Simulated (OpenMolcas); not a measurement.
**A workflow on SiH3 (silyl radical)**

We compute the energy (doublet SiH3, UHF/ANO-L-MB), then the vertical excitations (doublet SiH3, CASSCF(7,7)/ANO-L-VDZP), then the vertical excitations (doublet SiH3, CASPT2(7,7)/ANO-L-VDZP), then a single-point energy (singlet [SiH3]+, CASPT2(6,7)/ANO-L-VDZP) of H3Si. 

The results are computed with OpenMolcas 26.06.

**Experimental background.**

The silyl radical is a pyramid of $C_{3v}$ symmetry with three Si–H bonds and an unpaired electron in a silicon orbital of mixed 3s and 3p character; the values below are compiled ones from reference works. The 3p part of that orbital appears in ESR of the radical isolated in krypton, where the $^{29}\mathrm{Si}$ anisotropic coupling constant $B$ has a magnitude of $24$ G [5]. The isotropic $^{1}\mathrm{H}$ coupling of the matrix-trapped radical is $8.1$ G [6]. In krypton the radical rotates, and the observed $g_\perp = 2.005$ and $g_\parallel = 2.007$ [5] are motional averages, not the principal values of a fixed molecule.

The pyramid inverts through a planar form, and its umbrella mode $\nu_2$ ($A_1$) lies at $727.9\ \mathrm{cm^{-1}}$ in the gas [4]. This is an anharmonic interval in a double-well potential, so a harmonic frequency computed at the pyramidal minimum should lie above it.

For the energy of the bonds, the enthalpy of formation of the gas at $298$ K is given as $205.4 \pm 13$ kJ/mol [1] and as $200.4 \pm 2.5$ kJ/mol [2], which agree within their uncertainties. The $\mathrm{H_2Si{-}H}$ dissociation energy is listed as $268$ kJ/mol [3], which is low against the usual value of about $290$ kJ/mol and is doubtful as a benchmark. Adding an electron to the half-filled orbital releases $1.406$ eV, the electron affinity [3].

Sources

[1] a printed reference work, on heats of formation of free radicals
[2] a printed reference work, on enthalpies of formation of free radicals
[3] a printed reference work, on structure and properties of AH3 type molecules
[4] a printed reference work, on vibrational frequencies of pyramidal XH3 molecules
[5] a printed reference work, on ESR of matrix-isolated Group IV hydride radicals
[6] a printed reference work, on EPR hyperfine couplings of small inorganic radicals

This is context; the session makes no direct comparison.

### Step 1. Starting point

SiH3 has 4 atoms, charge 0, and is taken as a doublet. As SMILES, `[SiH3]`. The shape is that of a GFN2-xTB optimisation.

Bond lengths: Si1–H2 1.449 Å, Si1–H3 1.449 Å, Si1–H4 1.448 Å. Angles: H2–Si1–H3 115.4°, H2–Si1–H4 115.4°, H3–Si1–H4 115.3°.

### Step 2. The energy at UHF/ANO-L-MB (run 1)

Contents of geom.xyz:

```xyz
4

Si     0.206560    -0.018900    -0.115090
H      0.587110     0.661780     1.105640
H     -0.194960    -1.401590     0.043390
H     -0.598710     0.758710    -1.033940
```

Contents of step1.inp:

```
&GATEWAY
  Coord
  geom.xyz
  Basis
  ANO-L-MB
  Group
  NoSym

&SEWARD

&SCF
  UHF
  Spin
  2
  PrOrbitals
  0
```

Command:

```console
$ export MOLCAS_MEM=1860
$ pymolcas step1.inp > step1.log
```

Standard output:

```text
--- Start Module: gateway ---
[...]
--- Stop Module: gateway /rc=_RC_ALL_IS_WELL_ ---
--- Start Module: seward ---
[...]
      Basis functions           12
--- Stop Module: seward /rc=_RC_ALL_IS_WELL_ ---
--- Start Module: scf ---
[...]
       Convergence after   8 Iterations
[...]
::    Total SCF energy                               -290.5260333066
[...]
      Total spin, S                                     0.5027976751
[...]
      Total electronic charge=   17.000000
      Total            charge=   -0.000000
[...]
      Dipole Moment (debye):
      Origin of the operator (angstrom)=    0.1797   -0.0164   -0.1001
                   X=  1.8680E-01               Y= -1.7246E-02               Z= -1.0260E-01           Total=  2.1382E-01
      Quadrupole Moment (debye*angstrom):
[...]
--- Stop Module: scf /rc=_RC_ALL_IS_WELL_ ---
[...]
```

Run time: 1.6 s. Hardware: 1 thread of Arm Neoverse V2, shared host; peak memory 0.37 GiB.

### Step 3. The vertical excitations at CASSCF(7,7)/ANO-L-VDZP (3 states averaged) (run 2)

geom.xyz is that of step 2.

Contents of step2.input:

```
* H3Si CASSCF
&GATEWAY
Coord
geom.xyz
Basis
ANO-L-MB
Group
NoSym
&SEWARD
&RASSCF
FileOrb
$CurrDir/step1.UnaOrb
Spin
2
Nactel
7 0 0
Inactive
5
Ras2
7
CIRoot
3 3 1
OrbListing
Nothing
>>> COPY $Project.RunFile RUNFIL1
>>> COPY $Project.RasOrb INPORB
&GATEWAY
Coord
geom.xyz
Basis
ANO-L-VDZP
Group
NoSym
&SEWARD
>>> COPY $Project.RunFile RUNFIL2
&EXPBAS
&RASSCF
FileOrb
$Project.ExpOrb
Spin
2
Nactel
7 0 0
Inactive
5
Ras2
7
CIRoot
3 3 1
OrbListing
Nothing
OrbAppear
Compact
```

Command:

```console
$ export MOLCAS_MEM=1860
$ pymolcas step2.input > step2.log
```

Standard output:

```text
--- Start Module: gateway ---
[...]
      Basis functions           12
[...]
      Number of active orbitals                  7
[...]
      Spin quantum number                      0.5
[...]
      Active orbitals                            7
[...]
      Number of CSFs                           784
[...]
      Number of root(s) required                 3
[...]
      Convergence after  5 iterations
[...]
      printout of CI-coefficients larger than  0.05 for root  1
      energy=    -290.571576
      conf/sym  1111111     Coeff  Weight
             1  222u000   0.97610 0.95278
           107  202u200   0.05359 0.00287
           110  202u020   0.05525 0.00305
           122  ud2uu0d   0.05229 0.00273
           125  022u200   0.05378 0.00289
           133  022u002   0.05514 0.00304
[...]
      Natural orbitals and occupation numbers for root  1
      sym 1:   1.968312   1.968318   1.983687   0.999903   0.034249   0.022773   0.022757
      Natural orbitals and occupation numbers for root  2
      sym 1:   1.937722   1.013667   1.970857   1.981396   0.049596   0.022287   0.024476
      Natural orbitals and occupation numbers for root  3
      sym 1:   1.015040   1.939658   1.968309   1.981339   0.048451   0.025199   0.022004
      ************************************************************************************************************************
      *                                                    Final results                                                     *
[...]
::    RASSCF root number  1 Total energy:   -290.57157562
::    RASSCF root number  2 Total energy:   -290.34429891
::    RASSCF root number  3 Total energy:   -290.34422965
[...]
      Basis functions           33
[...]
--- Start Module: expbas ---
[...]
      Convergence after 14 iterations
[...]
      Natural orbitals and occupation numbers for root  1
      sym 1:   1.975051   1.975059   1.984801   0.999996   0.028347   0.018378   0.018368
      Natural orbitals and occupation numbers for root  2
      sym 1:   1.941746   1.018100   1.977748   1.964438   0.046576   0.028894   0.022498
      Natural orbitals and occupation numbers for root  3
      sym 1:   1.019672   1.945306   1.974878   1.962975   0.044989   0.023960   0.028221
      ************************************************************************************************************************
      *                                                    Final results                                                     *
[...]
::    RASSCF root number  1 Total energy:   -290.66450145
::    RASSCF root number  2 Total energy:   -290.43468490
::    RASSCF root number  3 Total energy:   -290.43462455
[...]
```

It took 5.1 s on 1 thread of Arm Neoverse V2, shared host; peak memory 0.37 GiB.

The roots found:

| excited state | energy (eV) |
| --- | --- |
| 1 | 6.254 |
| 2 | 6.255 |

### Step 4. The excited states at CASPT2(7,7)/ANO-L-VDZP (ipea shift 0.25 Eh, pt2 variant MS, 3 states averaged) (run 3)

geom.xyz is that of step 3.

Contents of step3.inp:

```
&GATEWAY
 Coord=geom.xyz
 Basis=ANO-L-VDZP
 Group=NoSym

&SEWARD

&RASSCF
 FileOrb=$CurrDir/step2.RasOrb
 Spin=2
 Nactel=7 0 0
 Inactive=5
 Ras2=7
 CIRoot=3 3 1
 OrbListing=Nothing
 OrbAppear=Compact

&CASPT2
 Multistate=all
 Imaginary=0.2

&RASSI
 NrOfJobIphs=1 all
 IphNames
 JOBMIX
 EJob
```

Command:

```console
$ export MOLCAS_MEM=1860
$ pymolcas step3.inp > step3.log
```

Standard output:

```text
--- Start Module: gateway ---
[...]
--- Stop Module: gateway /rc=_RC_ALL_IS_WELL_ ---
[...]
      Basis functions           33
[...]
      Number of active orbitals                  7
[...]
      Spin quantum number                      0.5
[...]
      Active orbitals                            7
[...]
      Number of CSFs                           784
[...]
      Number of root(s) required                 3
[...]
      Convergence after  5 iterations
[...]
      printout of CI-coefficients larger than  0.05 for root  1
      energy=    -290.664505
      conf/sym  1111111     Coeff  Weight
             1  222u000  -0.98032 0.96102
[...]
      Natural orbitals and occupation numbers for root  1
      sym 1:   1.975052   1.975059   1.984801   0.999997   0.028348   0.018377   0.018367
      Natural orbitals and occupation numbers for root  2
      sym 1:   1.942283   1.018357   1.977264   1.964286   0.046312   0.028774   0.022724
      Natural orbitals and occupation numbers for root  3
      sym 1:   1.019401   1.944610   1.975360   1.963328   0.045275   0.023686   0.028340
      ************************************************************************************************************************
      *                                                    Final results                                                     *
[...]
::    RASSCF root number  1 Total energy:   -290.66450538
::    RASSCF root number  2 Total energy:   -290.43468214
[...]
      Total electronic charge=   17.000000
      Total            charge=   -0.000000
[...]
      Dipole Moment (debye):
      Origin of the operator (angstrom)=    0.1797   -0.0164   -0.1001
                   X= -7.3790E-01               Y=  1.7685E-01               Z=  2.0089E+00           Total=  2.1475E+00
      Quadrupole Moment (debye*angstrom):
[...]
--- Start Module: caspt2 ---
[...]
::    MS-CASPT2 Root  3     Total energy:   -290.51282329
[...]
--- Stop Module: caspt2 /rc=_RC_ALL_IS_WELL_ ---
[...]
--- Start Module: rassi ---
[...]
::    RASSI State    1     Total energy:    -290.73774250342410
::    RASSI State    2     Total energy:    -290.51303173213114
::    RASSI State    3     Total energy:    -290.51282328741809
[...]
  SPIN-FREE ENERGIES:
  (Shifted by EMIN (a.u.) =       -290.7377425034)
 SF State       Relative EMIN(au)   Rel lowest level(eV)    D:o, cm**(-1)
     1             0.0000000000        0.0000000000              0.0000
     2             0.2247107713        6.1146915913          49318.3137
     3             0.2249192160        6.1203636609          49364.0620
[...]
--- Stop Module: rassi /rc=_RC_ALL_IS_WELL_ ---
[...]
```

Wall time 3.9 s (1 thread of Arm Neoverse V2, shared host); peak memory 0.37 GiB.

The roots found:

| excited state | energy (eV) | strength |
| --- | --- | --- |
| 1 | 6.115 | 0.0019 |
| 2 | 6.120 | 0.0019 |

### Step 5. The singlet cation: a single-point energy at CASPT2(6,7)/ANO-L-VDZP (ipea shift 0.25 Eh, pt2 variant SS) (run 4)

Contents of step4.input:

```
* H3Si CASPT2
>>> EXPORT MOLCAS_PRINT=2
&GATEWAY
Coord
4
angstrom
Si       0.206560      -0.018900      -0.115090
H        0.587110       0.661780       1.105640
H       -0.194960      -1.401590       0.043390
H       -0.598710       0.758710      -1.033940
Basis
ANO-L-VDZP
Group
NoSym
&SEWARD
&RASSCF
FileOrb
$CurrDir/step2.RasOrb
Spin
1
Nactel
6 0 0
Inactive
5
Ras2
7
OrbListing
Nothing
OrbAppear
Compact
&CASPT2
Imaginary
0.2
&RASSI
NrOfJobIphs
1 all
IphNames
JOBMIX
EJob
```

Command:

```console
$ export MOLCAS_MEM=1860
$ pymolcas step4.input > step4.log
```

Standard output:

```text
--- Start Module: gateway ---
[...]
--- Stop Module: gateway /rc=_RC_ALL_IS_WELL_ ---
[...]
      Basis functions           33
[...]
      Number of active orbitals                  7
[...]
      Spin quantum number                      0.0
[...]
      Active orbitals                            7
[...]
      Number of CSFs                           490
[...]
      Number of root(s) required                 1
[...]
      Convergence after 51 iterations
[...]
      printout of CI-coefficients larger than  0.05 for root  1
      energy=    -290.392959
      conf/sym  1111111     Coeff  Weight
             1  2220000   0.98103 0.96242
            28  2ud0ud0   0.08103 0.00657
            46  2020200  -0.06088 0.00371
            49  2020020  -0.05169 0.00267
            64  0222000  -0.05881 0.00346
            66  0220200  -0.05197 0.00270
[...]
      Natural orbitals and occupation numbers for root  1
      sym 1:   1.967758   1.973740   1.982448   0.009230   0.032393   0.017478   0.016952
      ************************************************************************************************************************
      *                                                    Final results                                                     *
[...]
::    RASSCF root number  1 Total energy:   -290.39295905
[...]
      Total electronic charge=   16.000000
      Total            charge=    1.000000
[...]
      Dipole Moment (debye):
      Origin of the operator (angstrom)=    0.1797   -0.0164   -0.1001
                   X=  5.8323E-01               Y= -5.1302E-02               Z= -3.2019E-01           Total=  6.6732E-01
      Center of Charge (angstrom)
[...]
--- Start Module: caspt2 ---
[...]
      E2 (Variational):          -0.0448205263
      Total energy:            -290.4377795808
[...]
      Reference weight:           0.98215
[...]
::    CASPT2 Root  1     Total energy:   -290.43777958
[...]
--- Stop Module: caspt2 /rc=_RC_ALL_IS_WELL_ ---
--- Start Module: rassi ---
[...]
 ###    WARNING: EJOB used when HEFF is available, possible                  ###
 ###    extra interaction between states is ignored!                         ###
 ###############################################################################
[...]
::    RASSI State    1     Total energy:    -290.43777958079858
[...]
  SPIN-FREE ENERGIES:
  (Shifted by EMIN (a.u.) =       -290.4377795808)
 SF State       Relative EMIN(au)   Rel lowest level(eV)    D:o, cm**(-1)
     1             0.0000000000        0.0000000000              0.0000
[...]
--- Stop Module: rassi /rc=_RC_ALL_IS_WELL_ ---
[...]
```

It took 4.5 s on 1 thread of Arm Neoverse V2, shared host; peak memory 0.37 GiB.

### Step 6. All runs side by side

| run | level | task | active rule | partner | energy (Eh) | dipole moment (D) of the reference | wall time |
| --- | --- | --- | --- | --- | --- | --- | --- |
| 1 | UHF/ANO-L-MB | energy | – | base | -290.526033 | 0.21 | 1.6 s |
| 2 | CASSCF(7,7)/ANO-L-VDZP (3 states averaged) | excited | frontier window | base | -290.664501 | 0.27 | 5.1 s |
| 3 | CASPT2(7,7)/ANO-L-VDZP (ipea shift 0.25 Eh, pt2 variant MS, 3 states averaged) | excited | frontier window | base | -290.737743 | 0.27 | 3.9 s |
| 4 | CASPT2(6,7)/ANO-L-VDZP (ipea shift 0.25 Eh, pt2 variant SS) | energy | frontier window | cation | -290.437780 | – | 4.5 s |

### Step 7. What came out

| quantity | value |
| --- | --- |
| singlet cation: total energy | -290.43778 Eh |

In run 1 the basis is minimal, so the values are rough. All runs together took 15 s, the longest 5.1 s.
